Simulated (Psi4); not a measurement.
# GeO (SMILES [O]=[Ge]) at 4 levels

Aim: a comparison of 4 runs (HF/3-21G, HF/def2-SVP, CCSD(T)/aug-pcseg-1) of GeO. 

The results are computed with Psi4 1.11.

3 further runs of the same task are left out: 3 for a known fault of the program.

**What is known from experiment.**

Germanium monoxide is a closed-shell diatomic with ten valence electrons, isovalent with CO and SiO, and it has a short, strong and polar multiple bond.

The equilibrium Ge–O distance in the X ¹Σ⁺ ground state, compiled from spectroscopy, is 1.625 Å [2]. Two other reference works give 1.651 Å [3] and 1.650 Å [4] for the gaseous molecule. These are old values, too long by about 0.03 Å, and the shorter distance is the one to set beside a computed equilibrium geometry.

The harmonic wavenumber ωₑ of the ground state is 986.49 cm⁻¹, also a compiled spectroscopic value [2]. The observed stretching fundamental of ⁷⁴Ge¹⁶O in an inert gas matrix is 973 cm⁻¹ [5]. The two are different quantities: anharmonicity lowers the fundamental by roughly 9 cm⁻¹, and the matrix can shift it further. A harmonic calculation therefore belongs beside ωₑ.

For the strength of the bond, reference works give 669 kJ/mol [6] and, in an older compilation, a dissociation energy of 6.89 eV [7]; on a common scale they differ by about 4 kJ/mol. Both are somewhat higher than the later accepted value of roughly 660 kJ/mol. The polarity of the bond appears in a total dipole moment of 3.282 D for the gaseous molecule [1].

The compiled standard entropy of the gas, 219.91 J/(mol K) [8], is an old value, lower than later tables by about 4 J/(mol K).

Sources

[1] a printed reference work, on electric dipole moments of small molecules
[2] a printed reference work, on spectroscopic constants of ground-state diatomic molecules
[3] a printed reference work, on bond energies and lengths of gaseous monoxides
[4] a printed reference work, on bond properties of heteronuclear diatomic molecules
[5] a printed reference work, on vibrational frequencies of diatomic molecules and radicals
[6] a printed reference work, on melting points, boiling points and bond dissociation energies
[7] a printed reference work, on electron affinities and diatomic molecule dissociation energies
[8] a printed reference work, on germanium electrode potentials and thermodynamic data

The runs below aren't set against these values.

## 1. The structure to begin with

The species is GeO (2 atoms), meant as a singlet with charge 0. SMILES: `[O]=[Ge]`. The shape comes from GFN2-xTB, which is rough for such elements, and wasn't checked as a minimum.

Bond lengths: O1–Ge2 1.576 Å.

## 2. The energy at HF/3-21G (run 1)

File geo.xyz:

```xyz
2
GeO
O      0.000000     0.000000     0.000000
Ge     0.000000     0.000000     1.576490
```

File calc.py:

```python
import psi4

psi4.set_memory('1600 MB')
psi4.set_num_threads(1)
psi4.set_output_file('run.log', False)

with open('geo.xyz') as f:
    atoms = ''.join(f.readlines()[2:])
mol = psi4.geometry('0 1\n' + atoms + 'symmetry c1\nno_reorient\nno_com')

psi4.set_options({
    'basis': '3-21G',
    'puream': True,
    'e_convergence': 1e-09,
    'd_convergence': 1e-08,
    'scf_type': 'pk',
})

E, wfn = psi4.energy('scf', molecule=mol, return_wfn=True)
psi4.oeprop(wfn, 'MAYER_INDICES', 'MULLIKEN_CHARGES', 'QUADRUPOLE')
print(f'total energy {E:.8f} hartree = {E * 27.211386:.5f} eV')
```

The run is started by

```
$ python calc.py
```

run.log:

```text
[...]
  Running in c1 symmetry.
[...]
  Nuclear repulsion =   85.931002373323025
[...]
  Multiplicity = 1
[...]
  Nalpha       = 20
  Nbeta        = 20
[...]
    Number of basis functions: 31
[...]
   @RHF iter   1: -2139.57192589775741   -4.53157e+00   2.11131e-02 ADIIS/DIIS
[...]
   @RHF iter  11: -2139.78033037158411   -1.81899e-12   1.03604e-09 DIIS
[...]
  @RHF Final Energy: -2139.78033037158411
   => Energetics <=
    Nuclear Repulsion Energy =             85.9310023733230253
    One-Electron Energy =               -3158.6136008184444108
    Two-Electron Energy =                 932.9022680735372433
    Total Energy =                      -2139.7803303715845686
[...]
 Multipole Moments:
 ------------------------------------------------------------------------------------
     Multipole            Electronic (a.u.)      Nuclear  (a.u.)        Total (a.u.)
 ------------------------------------------------------------------------------------
 L = 1.  Multiply by 2.5417464519 to convert [e a0] to [Debye]
 Dipole X            :          0.0000000            0.0000000            0.0000000
 Dipole Y            :         -0.0000000            0.0000000           -0.0000000
 Dipole Z            :        -94.0916085           95.3322989            1.2406904
 Magnitude           :                                                    1.2406904
 L = 2.  Multiply by 1.3450342976 to convert [e a0^2] to [Debye ang]
 Quadrupole XX       :        -14.8287403            0.0000000          -14.8287403
 Quadrupole XY       :         -0.0000000            0.0000000           -0.0000000
[...]
```

The script printed:

```text
total energy -2139.78033037 hartree = -58226.38852 eV
```

It took 1.9 s on 1 thread of AMD EPYC 7R43 (Zen 3), shared host; peak memory 0.19 GiB.

## 3. The energy at HF/def2-SVP (run 2)

File geo.inp:

```
memory 1600 MB

molecule system {
  O      0.00000000     0.00000000     0.00000000
  Ge     0.00000000     0.00000000     2.97913434
  units bohr
  symmetry c1
  no_reorient
  no_com
}

set basis def2-SVP
set reference rhf
set puream true
set e_convergence 1e-09
set d_convergence 1e-08
set scf_type pk

e_tot, wfn = energy('hf', return_wfn=True)
oeprop(wfn, 'MAYER_INDICES', 'WIBERG_LOWDIN_INDICES', 'LOWDIN_CHARGES', title='HF')
```

The run is started by

```
$ psi4 -i geo.inp -o geo.out -n 1
```

geo.out:

```text
[...]
  Running in c1 symmetry.
[...]
  Nuclear repulsion =   85.931002359564630
[...]
  Multiplicity = 1
[...]
  Nalpha       = 20
  Nbeta        = 20
[...]
    Number of basis functions: 46
[...]
   @RHF iter   1: -2149.07919198028003   -3.84167e+00   4.26719e-02 ADIIS/DIIS
[...]
   @RHF iter  11: -2149.88791092053089   -1.81899e-12   3.06410e-09 DIIS
[...]
  @RHF Final Energy: -2149.88791092053089
   => Energetics <=
    Nuclear Repulsion Energy =             85.9310023595646300
    One-Electron Energy =               -3169.8386162243450599
    Two-Electron Energy =                 934.0197029442496159
    Total Energy =                      -2149.8879109205308851
[...]
 Multipole Moments:
 ------------------------------------------------------------------------------------
     Multipole            Electronic (a.u.)      Nuclear  (a.u.)        Total (a.u.)
 ------------------------------------------------------------------------------------
 L = 1.  Multiply by 2.5417464519 to convert [e a0] to [Debye]
 Dipole X            :         -0.0000000            0.0000000           -0.0000000
 Dipole Y            :         -0.0000000            0.0000000           -0.0000000
 Dipole Z            :        -93.8912885           95.3322989            1.4410104
 Magnitude           :                                                    1.4410104
[...]
```

Run time: 1.9 s. Hardware: 1 thread of AMD EPYC 7R43 (Zen 3), shared host; peak memory 0.21 GiB.

Run 3 isn't shown in full; the table further down has it.

## 4. A single-point energy at CCSD(T)/aug-pcseg-1 (Cartesian functions) (run 4)

File calc.in:

```
memory 1600 mb

molecule mol {
  O      0.00000000     0.00000000     0.00000000
  Ge     0.00000000     0.00000000     2.97913434
  units au
  symmetry c1
  no_reorient
  no_com
}

set globals {
  basis       aug-pcseg-1
  freeze_core true
  scf_type    pk
  puream      false
}

energy('ccsd(t)')
```

The run is started by

```
$ psi4 calc.in calc.out -n 1
```

calc.out:

```text
[...]
  Running in c1 symmetry.
[...]
  Nuclear repulsion =   85.931002359564630
[...]
  Multiplicity = 1
[...]
  Nalpha       = 20
  Nbeta        = 20
[...]
    Number of basis functions: 64
[...]
   @RHF iter   1: -2149.58425499750365   -4.45783e+00   1.58793e-02 DIIS/ADIIS
[...]
   @RHF iter  11: -2149.94053522508875   -1.81899e-12   2.27174e-09 DIIS
[...]
  @RHF Final Energy: -2149.94053522508875
   => Energetics <=
    Nuclear Repulsion Energy =             85.9310023595646300
    One-Electron Energy =               -3169.5353763292268923
    Two-Electron Energy =                 933.6638387445738090
    Total Energy =                      -2149.9405352250887518
[...]
 Multipole Moments:
 ------------------------------------------------------------------------------------
     Multipole            Electronic (a.u.)      Nuclear  (a.u.)        Total (a.u.)
 ------------------------------------------------------------------------------------
 L = 1.  Multiply by 2.5417464519 to convert [e a0] to [Debye]
 Dipole X            :          0.0000000            0.0000000            0.0000000
 Dipole Y            :          0.0000000            0.0000000            0.0000000
 Dipole Z            :        -93.8014498           95.3322989            1.5308490
 Magnitude           :                                                    1.5308490
[...]
      * MP2 total energy                      = -2150.244200750303207
[...]
      * CCSD total energy                     = -2150.240979314468404
[...]
      * CCSD(T) total energy                  = -2150.255074463284018
[...]
```

It took 9.6 s on 1 thread of AMD EPYC 7R43 (Zen 3), shared host; peak memory 0.29 GiB.

## 5. The series

```
run                                      level  frozen core orbitals  SCF convergence threshold   energy (Eh)  HOMO energy (eV)  LUMO energy (eV)  HOMO–LUMO gap (eV)  wall time
  1                                   HF/3-21G                     0                      1e-09  -2139.780330            -11.02              1.61               12.63      1.9 s
  2                                HF/def2-SVP                     0                      1e-09  -2149.887911            -11.54              1.33               12.88      1.9 s
  3                        CCSD(T)/aug-pcseg-1                    10                          –  -2150.233504            -11.66              0.44               12.09      8.4 s
  4  CCSD(T)/aug-pcseg-1 (Cartesian functions)                    10                          –  -2150.255074            -11.65              0.45               12.11      9.6 s
```

## 6. Results

```
                                           quantity           value
                                run 4: total energy  -2150.25507 Eh
         run 4: HOMO energy (Hartree–Fock orbitals)       -11.65 eV
         run 4: LUMO energy (Hartree–Fock orbitals)         0.45 eV
       run 4: HOMO–LUMO gap (Hartree–Fock orbitals)        12.11 eV
run 4: correlation energy (10 core orbitals frozen)      -314.5 mEh
                              run 4: (T) correction      -14.10 mEh
                               run 4: T1 diagnostic           0.023
```

All runs together took 22 s, the longest 9.6 s.
